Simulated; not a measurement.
**Rb on several prototypes: ranking of structure types by relaxed energy**

Computed with an electronic-structure code through its Python package. Level of theory: DFT PBEsol, plane waves, PAW.

### 1 The structure

Rb P6_3/mmc: Symmetry: P6_3/mmc, No. 194, hexagonal system. The conventional cell has a = 4.990 Å, b = 4.990 Å, c = 8.149 Å, α = 90.00°, β = 90.00°, γ = 120.00°.

Rb Im-3m: The structure is cubic, space group Im-3m (No. 229). The conventional cell has a = 5.600 Å, b = 5.600 Å, c = 5.600 Å, α = 90.00°, β = 90.00°, γ = 90.00°.

Rb Pm-3m: The structure is cubic, space group Pm-3m (No. 221). Conventional cell: a = 4.590 Å, b = 4.590 Å, c = 4.590 Å, α = 90.00°, β = 90.00°, γ = 90.00°.

Rb Fd-3m: The structure is cubic, space group Fd-3m (No. 227). The conventional cell has a = 9.710 Å, b = 9.710 Å, c = 9.710 Å, α = 90.00°, β = 90.00°, γ = 90.00°. Rb (site symmetry -43m) is surrounded by 4 Rb at 4.20 Å.

The script holds or builds the structure itself.

### 2 Script

prototypes_rb.py reads:

```python
"""Structural preference of Rb among simple prototypes."""

import warnings

import dft
import numpy as np


def hcp(first, a):
    return (
        dft.Lattice.from_parameters(a, a, 1.633 * a, alpha=90, beta=90, gamma=120)
        .space_group(194)
        .atom(first, [1 / 3, 2 / 3, 0.25])
    )


def bcc(first, a):
    return (
        dft.Lattice.bcc(a)
        .space_group(229)
        .atom(first, [0, 0, 0])
        .primitive()
    )


def sc(a_site, a):
    return (
        dft.Lattice.cubic(a)
        .space_group(221)
        .atom(a_site, [0, 0, 0])
    )


def diamond(a_site, a):
    return dft.Crystal.diamond(a_site, a=a)


def solve(name, crystal):
    calc = crystal.calculation()
    calc = calc.functional("pbesol").basis(520)
    calc = calc.kpoints(spacing=0.27).occupations("gaussian", width=0.05)
    calc = calc.stress()
    calc = calc.band_table()
    calc = calc.relax(force_tolerance=0.03, cell=True)
    return calc.run()


def volume_per_atom(outcome):
    return abs(np.linalg.det(outcome.lattice.cell_ang)) / len(outcome.lattice.sites)


def pressure_gpa(outcome):
    return float(np.trace(outcome.report["stress_gpa"]) / 3)


def main() -> None:
    # a is a first guess in angstrom
    warnings.simplefilter("ignore", dft.DeckWarning)

    phases = {}
    phases["hcp"] = hcp("Rb", 4.99)
    phases["bcc"] = bcc("Rb", 5.6)
    phases["sc"] = sc("Rb", 4.59)
    phases["diamond"] = diamond("Rb", 9.71)

    done = {}
    for name, crystal in phases.items():
        try:
            done[name] = solve(name, crystal)
        except dft.NonConvergedError as error:
            print(name, "did not converge:", str(error)[:120])

    energy = {name: o.report["energy_sigma0_ev"] / len(o.lattice.sites) for name, o in done.items()}
    lowest = min(energy.values())
    rows = [(name, len(o.lattice.sites), 1000 * (energy[name] - lowest), volume_per_atom(o), pressure_gpa(o)) for name, o in done.items()]
    rows.sort(key=lambda row: row[2])
    print("     phase       atoms  dE (meV/atom)  V (A^3/atom)     P (GPa)")
    for row in rows:
        print(f"{str(row[0]):>10}  {row[1]:10d}  {row[2]:13.1f}  {row[3]:12.3f}  {row[4]:10.2f}")
    print("order:", " < ".join(row[0] for row in rows))


if __name__ == "__main__":
    main()
```

### 3 What the engine is handed

The engine receives this input (first run):

```yaml
crystal:
  lattice:
    a: 4.99
    b: 4.99
    c: 8.148670000000001
    alpha: 90.0
    beta: 90.0
    gamma: 120.0
  space_group: 194
  atoms:
    - { symbol: Rb, position: [0.3333333333333333, 0.6666666666666666, 0.25] }
basis:
  ecutwfc: 520.0
kpoints:
  mp_grid:
    kspacing: 0.27
hamiltonian:
  xc: pbesol
scf:
  occupations:
    method: gaussian
    width: 0.05
relax:
  f_tol: 0.03
  cell: {}
output:
  stress: true
  eigenvalues: true
```

### 4 The run

Started as:

```
python prototypes_rb.py
```

Q: Estimate wall time and peak memory on 1 thread of Intel Xeon Platinum 8559C (Emerald Rapids), shared host.

About 20 s, with a peak of 0.58 GiB.
